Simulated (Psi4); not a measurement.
# DLPNO-MP2/def2-SVP (density fitting, density fitting for correlation, pno convergence normal, sweep point 2) run of C2F4 (tetrafluoroethylene), part 2 of 2

Psi4 1.11. Earlier steps stand in the parts before.

### Step 3. The distorted shape

Input file calc.dat:

```
memory 1600 MB

molecule system {
  0 1
  F      1.69936645    -2.97579708    -0.57593750
  C     -0.12743179    -2.04170546     0.81055456
  F     -1.14788390    -3.70542034     2.33480765
  C     -0.86612573     0.33745973     0.68432085
  F      0.66423873     2.83326638    -1.60173186
  F     -2.69311295     1.27155136     2.07081291
  units au
  symmetry c1
}

set {
  basis           def2-SVP
  puream          true
  scf_type        df
  num_frozen_docc 6
  pno_convergence normal
}

e_tot, wfn = energy('dlpno-mp2', return_wfn=True)
```

Started as:

```console
$ psi4 calc.dat calc.out -n 1
```

calc.out:

```text
Psi4 1.11 release

   => Loading Basis Set <=

    Name: DEF2-SVP
    Role: ORBITAL
    Keyword: BASIS

         ---------------------------------------------------------
                                   SCF
                              RHF Reference
                        1 Threads,   1525 MiB Core
         ---------------------------------------------------------

  ==> Geometry <==

    Molecular point group: c1
    Full point group: C1

    Geometry (in Bohr), charge = 0, multiplicity = 1:

       Center              X                  Y                   Z               Mass
    ------------   -----------------  -----------------  -----------------  -----------------
         F            2.099299723293    -2.281768464080    -1.178636196915    18.998403162730
         C            0.272501483293    -1.347676844080     0.207855863085    12.000000000000
         F           -0.747950626707    -3.011391724080     1.732108953085    18.998403162730
         C           -0.466192456707     1.031488345920     0.081622153085    12.000000000000
         F            1.064172003293     3.527294995920    -2.204430556915    18.998403162730
         F           -2.293179676707     1.965579975920     1.468114213085    18.998403162730

  Running in c1 symmetry.

  Rotational constants: A =      0.15443  B =      0.09090  C =      0.05722 [cm^-1]
  Rotational constants: A =   4629.58882  B =   2725.17445  C =   1715.41037 [MHz]
  Nuclear repulsion =  227.884536253423875

  Charge       = 0
  Multiplicity = 1
  Electrons    = 48
  Nalpha       = 24
  Nbeta        = 24

  ==> Algorithm <==

  SCF Algorithm Type is DF.
  DIIS enabled.
  MOM disabled.
  Fractional occupation disabled.
  Guess Type is SAD.
  Energy threshold   = 1.00e-08
  Density threshold  = 1.00e-08
  Integral threshold = 1.00e-12

  ==> Primary Basis <==

  Basis Set: DEF2-SVP
    Blend: DEF2-SVP
    Number of shells: 36
    Number of basis functions: 84
    Number of Cartesian functions: 90
    Spherical Harmonics?: true
    Max angular momentum: 2

   => Loading Basis Set <=

    Name: (DEF2-SVP AUX)
    Role: JKFIT
    Keyword: DF_BASIS_SCF

  ==> Integral Setup <==

  DFHelper Memory: AOs need 0.026 GiB; user supplied 1.118 GiB.
  SCF_SUBTYPE=INCORE selected. In-core MEM_DF algorithm will be used.
  Using in-core AOs.

  ==> MemDFJK: Density-Fitted J/K Matrices <==

    J tasked:                   Yes
    K tasked:                   Yes
    wK tasked:                   No
    Memory [MiB]:              1144
    Algorithm:                 Core
    Schwarz Cutoff:           1E-12
    Mask sparsity (%):       5.2154
    Fitting Condition:        1E-10

   => Auxiliary Basis Set <=

  Basis Set: (DEF2-SVP AUX)
    Blend: DEF2-UNIVERSAL-JKFIT
    Number of shells: 150
    Number of basis functions: 458
    Number of Cartesian functions: 550
    Spherical Harmonics?: true
    Max angular momentum: 4

  Minimum eigenvalue in the overlap matrix is 2.3347923050E-03.
  Reciprocal condition number of the overlap matrix is 5.7497175659E-04.
    Using symmetric orthogonalization.

  ==> Pre-Iterations <==

  SCF Guess: Superposition of Atomic Densities via on-the-fly atomic UHF (no occupation information).

   -------------------------
    Irrep   Nso     Nmo
   -------------------------
     A         84      84
   -------------------------
    Total      84      84
   -------------------------

  ==> Iterations <==

                           Total Energy        Delta E     RMS |[F,P]|

   @DF-RHF iter SAD:  -471.83776185629250   -4.71838e+02   0.00000e+00
   @DF-RHF iter   1:  -472.71978801950462   -8.82026e-01   6.96886e-03 ADIIS/DIIS
   @DF-RHF iter   2:  -472.78120755916592   -6.14195e-02   6.34218e-03 ADIIS/DIIS
   @DF-RHF iter   3:  -472.87852000097757   -9.73124e-02   6.92118e-04 ADIIS/DIIS
   @DF-RHF iter   4:  -472.88123474090787   -2.71474e-03   3.81562e-04 ADIIS/DIIS
   @DF-RHF iter   5:  -472.88187771113536   -6.42970e-04   1.23917e-04 ADIIS/DIIS
   @DF-RHF iter   6:  -472.88198309321592   -1.05382e-04   4.89087e-05 DIIS
   @DF-RHF iter   7:  -472.88199797033820   -1.48771e-05   1.28612e-05 DIIS
   @DF-RHF iter   8:  -472.88199916547671   -1.19514e-06   5.28828e-06 DIIS
   @DF-RHF iter   9:  -472.88199934672087   -1.81244e-07   1.59345e-06 DIIS
   @DF-RHF iter  10:  -472.88199937148011   -2.47592e-08   4.90068e-07 DIIS
   @DF-RHF iter  11:  -472.88199937417556   -2.69546e-09   2.51456e-07 DIIS
   @DF-RHF iter  12:  -472.88199937509472   -9.19158e-10   1.30978e-07 DIIS
   @DF-RHF iter  13:  -472.88199937548757   -3.92845e-10   5.98677e-08 DIIS
   @DF-RHF iter  14:  -472.88199937557545   -8.78799e-11   1.73473e-08 DIIS
   @DF-RHF iter  15:  -472.88199937557863   -3.18323e-12   7.41871e-09 DIIS
  Energy and wave function converged.

  ==> Post-Iterations <==

    Orbital Energies [Eh]
    ---------------------

    Doubly Occupied:

       1A    -26.405955     2A    -26.404316     3A    -26.391701
       4A    -26.283535     5A    -11.510680     6A    -11.495547
       7A     -1.742473     8A     -1.706135     9A     -1.674955
      10A     -1.467030    11A     -1.131470    12A     -0.937014
      13A     -0.876498    14A     -0.858792    15A     -0.831707
      16A     -0.784847    17A     -0.772496    18A     -0.746885
      19A     -0.742845    20A     -0.719781    21A     -0.612897
      22A     -0.609014    23A     -0.559974    24A     -0.458562

    Virtual:

      25A      0.011183    26A      0.135065    27A      0.227626
      28A      0.269598    29A      0.485291    30A      0.538229
      31A      0.579865    32A      0.597540    33A      0.617342
      34A      0.655808    35A      0.685943    36A      0.700401
      37A      0.833917    38A      0.925363    39A      1.318158
      40A      1.336001    41A      1.358274    42A      1.383427
      43A      1.417793    44A      1.436969    45A      1.484966
      46A      1.522693    47A      1.567627    48A      1.595396
      49A      1.609722    50A      1.656848    51A      1.657805
      52A      1.739836    53A      1.766241    54A      1.948920
      55A      1.985769    56A      2.045341    57A      2.077542
      58A      2.119284    59A      2.144177    60A      2.247586
      61A      2.334875    62A      2.439440    63A      2.688562
      64A      2.769735    65A      3.344814    66A      3.357016
      67A      3.362596    68A      3.369216    69A      3.386629
      70A      3.398975    71A      3.497666    72A      3.502477
      73A      3.504071    74A      3.506457    75A      3.549932
      76A      3.580864    77A      3.596202    78A      3.667547
      79A      3.733837    80A      3.739458    81A      4.001818
      82A      4.137329    83A      4.200505    84A      4.346034

    Final Occupation by Irrep:
              A
    DOCC [    24 ]
    NA   [    24 ]
    NB   [    24 ]

  @DF-RHF Final Energy:  -472.88199937557863

   => Energetics <=

    Nuclear Repulsion Energy =            227.8845362534238745
    One-Electron Energy =               -1110.0828538311930060
    Two-Electron Energy =                 409.3163182021904731
    Total Energy =                       -472.8819993755786300

Computation Completed

Properties will be evaluated at   0.000000,   0.000000,   0.000000 [a0]

Properties computed using the SCF density matrix

 Multipole Moments:

 ------------------------------------------------------------------------------------
     Multipole            Electronic (a.u.)      Nuclear  (a.u.)        Total (a.u.)
 ------------------------------------------------------------------------------------

 L = 1.  Multiply by 2.5417464519 to convert [e a0] to [Debye]
 Dipole X            :         -0.2651279           -0.0610730           -0.3262009
 Dipole Y            :         -0.7566643           -0.0996979           -0.8563622
 Dipole Z            :          0.5073361            0.0912758            0.5986119
 Magnitude           :                                                    1.0945773

 ------------------------------------------------------------------------------------

	total time  =          1 seconds =       0.02 minutes

  //>>>>>>>>>>>>>>>>>>>>>>>>>>>>>>>>>>>//
  //             DLPNO-MP2             //
  //<<<<<<<<<<<<<<<<<<<<<<<<<<<<<<<<<<<//

   => Loading Basis Set <=

    Name: (DEF2-SVP AUX)
    Role: RIFIT
    Keyword: DF_BASIS_MP2

   --------------------------------------------
                     DLPNO-MP2
   --------------------------------------------

  DLPNO convergence set to NORMAL.

  Detailed DLPNO thresholds and cutoffs:
    T_CUT_DO     = 1.000e-02
    T_CUT_PNO    = 1.000e-08
    T_CUT_DO_IJ  = 1.000e-05
    T_CUT_PRE    = 1.000e-06
    T_CUT_DO_PRE = 3.000e-02
    T_CUT_MKN    = 1.000e-03
    T_CUT_CLMO   = 1.000e-04
    T_CUT_CPAO   = 1.000e-04
    S_CUT        = 1.000e-08
    F_CUT        = 1.000e-05

  ==> Boys Localizer <==

    Convergence =   1.000E-12
    Maxiter     =        1000

    Iteration                   Metric       Residual
    @Boys    0   1.2284621417356880E+02              -
    @Boys    1   1.9340258290925573E+02   5.743471E-01
    @Boys    2   2.0093883710406382E+02   3.896667E-02
    @Boys    3   2.0158412743330899E+02   3.211377E-03
    @Boys    4   2.0160823896287610E+02   1.196103E-04
    @Boys    5   2.0161372866943873E+02   2.722957E-05
    @Boys    6   2.0161581739504197E+02   1.036004E-05
    @Boys    7   2.0161618639659213E+02   1.830221E-06
    @Boys    8   2.0161623135694427E+02   2.229997E-07
    @Boys    9   2.0161624006969166E+02   4.321451E-08
    @Boys   10   2.0161624649741091E+02   3.188096E-08
    @Boys   11   2.0161625093391936E+02   2.200472E-08
    @Boys   12   2.0161625573582691E+02   2.381707E-08
    @Boys   13   2.0161625868337774E+02   1.461961E-08
    @Boys   14   2.0161626321224168E+02   2.246279E-08
    @Boys   15   2.0161626710846119E+02   1.932493E-08
    @Boys   16   2.0161627161891246E+02   2.237147E-08
    @Boys   17   2.0161627512050256E+02   1.736760E-08
    @Boys   18   2.0161627801015763E+02   1.433245E-08
    @Boys   19   2.0161628213496920E+02   2.045872E-08
    @Boys   20   2.0161628499316237E+02   1.417640E-08
    @Boys   21   2.0161628791246557E+02   1.447950E-08
    @Boys   22   2.0161629143795994E+02   1.748616E-08
    @Boys   23   2.0161629419073017E+02   1.365351E-08
    @Boys   24   2.0161629779263598E+02   1.786515E-08
    @Boys   25   2.0161630140082269E+02   1.789630E-08
    @Boys   26   2.0161630518639521E+02   1.877612E-08
    @Boys   27   2.0161630819641607E+02   1.492945E-08
[... 960 lines of this table left out ...]
    @Boys  988   2.0162159555651431E+02   3.667079E-12
    @Boys  989   2.0162159555748937E+02   4.836107E-12
    @Boys  990   2.0162159555824036E+02   3.724734E-12
    @Boys  991   2.0162159555910719E+02   4.299310E-12
    @Boys  992   2.0162159556009300E+02   4.889392E-12
    @Boys  993   2.0162159556088915E+02   3.948728E-12
    @Boys  994   2.0162159556184383E+02   4.735035E-12
    @Boys  995   2.0162159556281239E+02   4.803826E-12
    @Boys  996   2.0162159556352071E+02   3.513145E-12
    @Boys  997   2.0162159556447850E+02   4.750400E-12
    @Boys  998   2.0162159556532291E+02   4.188088E-12
    @Boys  999   2.0162159556610339E+02   3.871056E-12
    @Boys 1000   2.0162159556673140E+02   3.114776E-12

    Boys Localizer failed.

  ==> Forming Local MO Domains <==

    Auxiliary BFs per Local MO:
      Average =  186 AUX BFs (3 atoms)
      Min     =   96 AUX BFs (2 atoms)
      Max     =  288 AUX BFs (6 atoms)

    Projected AOs per Local MO:
      Average =   80 PAOs (5 atoms)
      Min     =   70 PAOs (5 atoms)
      Max     =   84 PAOs (6 atoms)

    Local MOs per Local MO:
      Average =   18 LMOs
      Min     =   18 LMOs
      Max     =   18 LMOs

    Screened 0 of 324 LMO pairs (0.00 %)
             0 pairs met overlap criteria
             18 pairs met energy criteria

    Screened LMO pair energy =  0.000000000000

  ==> Merging LMO Domains into LMO Pair Domains <==

    Auxiliary BFs per Local MO pair:
      Average =  246 AUX BFs (5 atoms)
      Min     =   96 AUX BFs (2 atoms)
      Max     =  288 AUX BFs (6 atoms)

    Local MOs per Local MO pair:
      Average =   18 LMOs
      Min     =   18 LMOs
      Max     =   18 LMOs

    Projected AOs per Local MO pair:
      Average =   83 PAOs (5 atoms)
      Min     =   70 PAOs (5 atoms)
      Max     =   84 PAOs (6 atoms)

    Coefficient sparsity in AO -> LMO transform:   0.00 %
    Coefficient sparsity in AO -> PAO transform:   0.00 %
    Coefficient sparsity in combined transforms:   0.00 %

    Storing transformed LMO/PAO integrals in sparse format.
    Required memory: 0.003 GiB (0.00 % reduction from dense format)

  ==> Transforming 3-Index Integrals to LMO/PAO basis <==

  ==> Forming Pair Natural Orbitals <==

    Natural Orbitals per Local MO pair:
      Avg:  36 NOs
      Min:  12 NOs
      Max:  59 NOs

    PNO truncation energy = -0.000028599474

  ==> Local MP2 <==

    E_CONVERGENCE = 1.00e-06
    R_CONVERGENCE = 1.00e-06

                     Corr. Energy    Delta E     Max R
  @LMP2 iter   0:  -0.996855904979 -9.969e-01  1.324e-03
  @LMP2 iter   1:  -1.012574440647 -1.572e-02  7.191e-04
  @LMP2 iter   2:  -1.013692208906 -1.118e-03  2.982e-04
  @LMP2 iter   3:  -1.013914802133 -2.226e-04  1.010e-04
  @LMP2 iter   4:  -1.013934046162 -1.924e-05  1.191e-05
  @LMP2 iter   5:  -1.013935391190 -1.345e-06  2.673e-06
  @LMP2 iter   6:  -1.013935474435 -8.325e-08  7.450e-07

  Total DLPNO-MP2 Correlation Energy:  -1.013964073910
    MP2 Correlation Energy:            -1.013935474435
    LMO Truncation Correction:          0.000000000000
    PNO Truncation Correction:         -0.000028599474

	total time  =          2 seconds =       0.03 minutes

    Psi4 run time: 0:00:03.87
```

It took 5.1 s on 1 thread of Intel Xeon Platinum 8259CL at 2.50GHz (Skylake/Cascade Lake), shared host; peak memory 0.33 GiB.

### Step 4. Outcome

The summary covers parts 1 to 2.

At DLPNO-MP2/def2-SVP (density fitting, density fitting for correlation, pno convergence normal, sweep point 2), 6 core orbitals frozen:

| quantity | value |
| --- | --- |
| first shape: total energy | -474.01609 Eh |
| first shape: HOMO energy (Hartree–Fock orbitals) | -11.01 eV |
| first shape: LUMO energy (Hartree–Fock orbitals) | 5.08 eV |
| first shape: HOMO–LUMO gap (Hartree–Fock orbitals) | 16.09 eV |
| first shape: correlation energy (6 core orbitals frozen) | -979.1 mEh |
| distorted shape: total energy | -473.89596 Eh |
| distorted shape: HOMO energy (Hartree–Fock orbitals) | -12.48 eV |
| distorted shape: LUMO energy (Hartree–Fock orbitals) | 0.30 eV |
| distorted shape: HOMO–LUMO gap (Hartree–Fock orbitals) | 12.78 eV |
| distorted shape: correlation energy (6 core orbitals frozen) | -1014.0 mEh |
| energy change with the C4–F5 bond stretched from 1.310 to 1.966 Å | 3.269 eV |

With the C4–F5 bond stretched from 1.310 to 1.966 Å the energy rises by 3.27 eV (75 kcal/mol). The first shape isn't relaxed at this level, so the change isn't measured from a minimum.
